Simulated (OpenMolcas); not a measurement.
# Cl2 (chlorine) at 6 levels

We compute a comparison of 6 runs (HF/aug-cc-pVTZ, PBE/aug-cc-pVTZ, r2SCAN/aug-cc-pVTZ, revPBE/aug-cc-pVTZ, MP2/aug-cc-pVTZ, CCSD(T)/aug-cc-pVTZ) of Cl2 (chlorine). 

Program for the calculation: OpenMolcas 26.06.

**What is known from experiment.**

Molecular chlorine, $\mathrm{Cl_2}$: measured properties

Chlorine is a diatomic gas under ordinary conditions. The values below are compiled ones from reference works and describe the gaseous molecule.

Spectroscopy gives an equilibrium bond length of $0.1989\ \mathrm{nm}$ [7]. Another compilation has $1.99\ \text{Å}$ [2], and an old value from band spectra is $1.98\ \text{Å}$ [8]. The harmonic constant of the stretching vibration is listed as $559.7\ \mathrm{cm^{-1}}$ [2]. An older spectroscopic value of $564.9\ \mathrm{cm^{-1}}$ [7] is doubtful, since it lies above the usual harmonic constant of about $560\ \mathrm{cm^{-1}}$, and the observed fundamental is lower still.

The spectroscopic dissociation energy $D_0$ is $2.481\ \mathrm{eV}$ [7]. The bond dissociation energy at $298\ \mathrm{K}$, from thermochemical data, is $58.2\ \mathrm{kcal/mol}$ [5], or about $2.5\ \mathrm{eV}$; the same figure is also tabulated simply as the bond energy [6]. The value at $298\ \mathrm{K}$ is expected to exceed $D_0$ by about $0.04\ \mathrm{eV}$, because it includes the thermal enthalpy of the atoms and the molecule. A static calculation without spin-orbit coupling should give a well deeper than $D_0$ by roughly $0.1\ \mathrm{eV}$, about one third of it from zero-point energy and the rest from the spin-orbit lowering of the two free atoms.

The first ionization energy is given as $11.48 \pm 0.01\ \mathrm{eV}$ [1] and as $11.50\ \mathrm{eV}$ [2]. For the electron affinity there are two older values, $2.44\ \mathrm{eV}$ [13] and $2.5\ \mathrm{eV}$ [12]. Both are close to the accepted adiabatic affinity of about $2.4\ \mathrm{eV}$; the vertical affinity is much smaller, as the bond lengthens considerably in the anion.

The mean polarizability volume is $4.50\ \text{Å}^3$ from molar refraction [11]. Other compiled values are $4.6 \times 10^{-30}\ \mathrm{m^3}$ [10] and an older $46.1 \times 10^{-25}\ \mathrm{cm^3}$ [9], which agree with each other at about $4.6\ \text{Å}^3$.

The molar heat capacity of the gas at constant pressure is $34.13\ \mathrm{J\,K^{-1}\,mol^{-1}}$ at $288.15\ \mathrm{K}$ and $1\ \mathrm{atm}$ [4]. At constant volume it is $6.01\ \mathrm{cal\,K^{-1}\,mol^{-1}}$ at room temperature [3], slightly below the usual value of roughly $6.1$ in the same unit.

Sources

[1] a printed reference work, on ionization potentials of molecular species
[2] a printed reference work, on atomic polarizabilities and spectroscopic constants of diatomic molecules
[3] a printed reference work, on kinetic theory and specific heats of gases
[4] a printed reference work, on heat capacities of gases and energy equipartition
[5] a printed reference work, on bond dissociation energies of gaseous molecules
[6] a printed reference work, on lone pairs, electronegativity and diatomic bond energies
[7] a printed reference work, on molecular spectroscopy data for small molecules
[8] a printed reference work, on interatomic potentials and constants of diatomic molecules
[9] a printed reference work, on high-pressure gas chromatography with supercritical mobile phases
[10] a printed reference work, on induced dipole interactions and molecular polarizabilities
[11] a printed reference work, on dipole moments and polarizabilities of small molecules
[12] a printed reference work, on ionization and excitation processes in gas plasmas
[13] a printed reference work, on molecular dipole moments, polarizabilities and electron affinities

This is context; the session makes no direct comparison.

### 1 Starting point

Cl2: 2 atoms, total charge 0, spin state singlet. As SMILES, `ClCl`. The Cl1–Cl2 distance was set to 2.280 Å, away from the relaxed value.

Bond lengths: Cl1–Cl2 2.280 Å.

### 2 A single-point energy at HF/aug-cc-pVTZ (run 1)

test.input reads:

```
&GATEWAY
BasLib=$CurrDir
Coord
2
angstrom
Cl       1.099410      -0.366084       0.563687
Cl      -0.845690       0.281600      -0.433600
Basis=aug-cc-pVTZ
Group=NoSym
&SEWARD
&SCF
Thresholds=1e-10 1e-07 1e-07 1e-05
PrOrbitals=1
```

The basis set aug-cc-pVTZ is read from a file made from the Basis Set Exchange's data (not shown).

Started as:

```
$ export MOLCAS_MEM=1860
$ pymolcas test.input > test.log
```

What it wrote:

```text
--- Start Module: gateway ---
[...]
--- Stop Module: gateway /rc=_RC_ALL_IS_WELL_ ---
--- Start Module: seward ---
[...]
      Basis functions          100
--- Stop Module: seward /rc=_RC_ALL_IS_WELL_ ---
[...]
--- Start Module: scf ---
[...]
       Convergence after  10 Iterations
[...]
::    Total SCF energy                               -918.9743859538
[...]
      Total spin, S                                     0.0000000000
[...]
      Total electronic charge=   34.000000
      Total            charge=   -0.000000
[...]
      Dipole Moment (debye):
      Origin of the operator (angstrom)=    0.1269   -0.0422    0.0650
                   X=  3.3307E-13               Y= -8.1733E-14               Z=  7.4261E-14           Total=  3.5090E-13
      Quadrupole Moment (debye*angstrom):
[...]
--- Stop Module: scf /rc=_RC_ALL_IS_WELL_ ---
[...]
```

Run time: 7.8 s. Hardware: 1 thread of Arm Neoverse V1, shared host; peak memory 0.56 GiB.

### 3 The energy at PBE/aug-cc-pVTZ (run 2)

geom.xyz reads:

```xyz
2

Cl     1.099410    -0.366084     0.563687
Cl    -0.845690     0.281600    -0.433600
```

run.input reads:

```
* Cl2 Kohn-Sham DFT

&gateway
 baslib = $CurrDir
 coord = geom.xyz
 basis = aug-cc-pVTZ
 group = NoSym

&seward
 gridinput
 Grid=UltraFine
 End of Grid

&scf
 ksdft = PBE
 thresholds = 1e-10 1e-07 1e-07 1e-05
 prorbitals = 0
```

The basis set aug-cc-pVTZ is read from a file made from the Basis Set Exchange's data (not shown).

Started as:

```
$ export MOLCAS_MEM=1860
$ pymolcas run.input > run.log
```

What it wrote:

```text
--- Start Module: gateway ---
[...]
--- Stop Module: gateway /rc=_RC_ALL_IS_WELL_ ---
--- Start Module: seward ---
[...]
      Basis functions          100
--- Stop Module: seward /rc=_RC_ALL_IS_WELL_ ---
[...]
--- Start Module: scf ---
[...]
       Convergence after  10 Iterations
[...]
::    Total KS-DFT energy                            -920.0190050805
[...]
      Total spin, S                                     0.0000000000
[...]
      Total electronic charge=   34.000000
      Total            charge=   -0.000000
[...]
      Dipole Moment (debye):
      Origin of the operator (angstrom)=    0.1269   -0.0422    0.0650
                   X= -1.0030E-08               Y=  3.3406E-09               Z= -5.1443E-09           Total=  1.1757E-08
      Quadrupole Moment (debye*angstrom):
[...]
--- Stop Module: scf /rc=_RC_ALL_IS_WELL_ ---
[...]
```

Run time: 14 s. Hardware: 1 thread of Arm Neoverse V1, shared host; peak memory 0.56 GiB.

### 4 The energy at r2SCAN/aug-cc-pVTZ (run 3)

mol.inp reads:

```
&GATEWAY
 BasLib=$CurrDir
 BasisSet
 Cl.aug-cc-pVTZ....
 Cl1 1.099410 -0.366084 0.563687 angstrom
 Cl2 -0.845690 0.281600 -0.433600 angstrom
 End of Basis

&SEWARD
 GridInput
 Grid=UltraFine
 End of Grid

&SCF
 KSDFT=2
 1.0 MGGA_X_R2SCAN
 1.0 MGGA_C_R2SCAN
 Thresholds=1e-10 1e-07 1e-07 1e-05
 PrOrbitals=1 2
```

The basis set aug-cc-pVTZ is read from a file made from the Basis Set Exchange's data (not shown).

Started as:

```
$ export MOLCAS_MEM=1860
$ pymolcas mol.inp > mol.log
```

What it wrote:

```text
--- Start Module: gateway ---
[...]
--- Stop Module: gateway /rc=_RC_ALL_IS_WELL_ ---
--- Start Module: seward ---
[...]
      Basis functions          100
--- Stop Module: seward /rc=_RC_ALL_IS_WELL_ ---
[...]
--- Start Module: scf ---
[...]
       Convergence after   9 Iterations
[...]
::    Total KS-DFT energy                            -920.3232326476
[...]
      Total spin, S                                     0.0000000000
[...]
      Total electronic charge=   34.000000
      Total            charge=   -0.000000
[...]
      Dipole Moment (debye):
      Origin of the operator (angstrom)=    0.1269   -0.0422    0.0650
                   X= -6.9960E-10               Y=  2.2702E-10               Z= -3.7675E-10           Total=  8.2639E-10
      Quadrupole Moment (debye*angstrom):
[...]
--- Stop Module: scf /rc=_RC_ALL_IS_WELL_ ---
[...]
```

It took 16 s on 1 thread of Arm Neoverse V1, shared host; peak memory 0.56 GiB.

Runs 4 to 5 aren't shown in full; the table further down has their settings and results.

### 5 The energy at CCSD(T)/aug-cc-pVTZ (Cholesky decomposition) (run 6)

job.input reads:

```
&GATEWAY
BasLib = $CurrDir
Coord
2
angstrom
Cl       1.099410      -0.366084       0.563687
Cl      -0.845690       0.281600      -0.433600
Basis = aug-cc-pVTZ
Group = NoSym
&SEWARD
High
&SCF
Thresholds = 1e-10 1e-07 1e-07 1e-05
PrOrbitals = 0
&CHCC
Frozen = 10
Threshold = 1e-08
MaxIterations = 80
&CHT3
Frozen = 10
```

The basis set aug-cc-pVTZ is read from a file made from the Basis Set Exchange's data (not shown).

Started as:

```
$ export MOLCAS_MEM=1860
$ pymolcas job.input > job.log
```

What it wrote:

```text
--- Start Module: gateway ---
[...]
--- Stop Module: gateway /rc=_RC_ALL_IS_WELL_ ---
[...]
      Basis functions          100
[...]
       Convergence after  10 Iterations
[...]
::    Total SCF energy                               -918.9743859313
[...]
      Total spin, S                                     0.0000000000
[...]
      Total electronic charge=   34.000000
      Total            charge=   -0.000000
[...]
      Dipole Moment (debye):
      Origin of the operator (angstrom)=    0.1269   -0.0422    0.0650
                   X=  4.0381E-09               Y= -5.5538E-10               Z=  1.9336E-09           Total=  4.5114E-09
      Quadrupole Moment (debye*angstrom):
[...]
--- Start Module: chcc ---
[...]
--- Stop Module: chcc /rc=_RC_ALL_IS_WELL_ ---
[...]
--- Start Module: cht3 ---
[...]
--- Stop Module: cht3 /rc=_RC_ALL_IS_WELL_ ---
[...]
```

Run time: 2 min. Hardware: 1 thread of Arm Neoverse V1, shared host; peak memory 0.14 GiB.

### 6 Overview of the runs

```tsv
run	level	integration grid	frozen core orbitals	energy (Eh)	dipole moment (D) of the reference	HOMO energy (eV)	LUMO energy (eV)	wall time
1	HF/aug-cc-pVTZ	–	–	-918.974386	0.00	-12.78	-1.34	7.8 s
2	PBE/aug-cc-pVTZ	UltraFine	–	-920.019005	0.00	-7.83	-6.22	14 s
3	r2SCAN/aug-cc-pVTZ	UltraFine	–	-920.323233	0.00	-8.16	-6.22	16 s
4	revPBE/aug-cc-pVTZ	UltraFine	–	-920.227418	0.00	-7.79	-6.15	13 s
5	MP2/aug-cc-pVTZ	–	10	-919.366938	0.00	-12.78	-1.34	8.1 s
6	CCSD(T)/aug-cc-pVTZ (Cholesky decomposition)	–	10	-919.422223	0.00	-12.78	-1.34	2 min
```

### 7 Summary of results

```
                                           quantity          value
                                run 6: total energy  -919.42222 Eh
          run 6: dipole moment (mean-field density)         0.00 D
         run 6: HOMO energy (Hartree–Fock orbitals)      -12.78 eV
         run 6: LUMO energy (Hartree–Fock orbitals)       -1.34 eV
       run 6: HOMO–LUMO gap (Hartree–Fock orbitals)       11.43 eV
run 6: correlation energy (10 core orbitals frozen)     -447.8 mEh
                              run 6: (T) correction     -21.42 mEh
```

**Reading.** Below the HF energy at the same shape and in the same basis (aug-cc-pVTZ): MP2 -392.6 mEh; CCSD(T) -447.8 mEh. Over runs 1, 2, 3, 4 the HOMO–LUMO gap runs from 1.61 eV (PBE/aug-cc-pVTZ) to 11.43 eV (HF/aug-cc-pVTZ). Exact exchange widens orbital gaps. Totals of different functionals can't be ranked against each other. All runs together took 2.9 min, the longest 2 min.
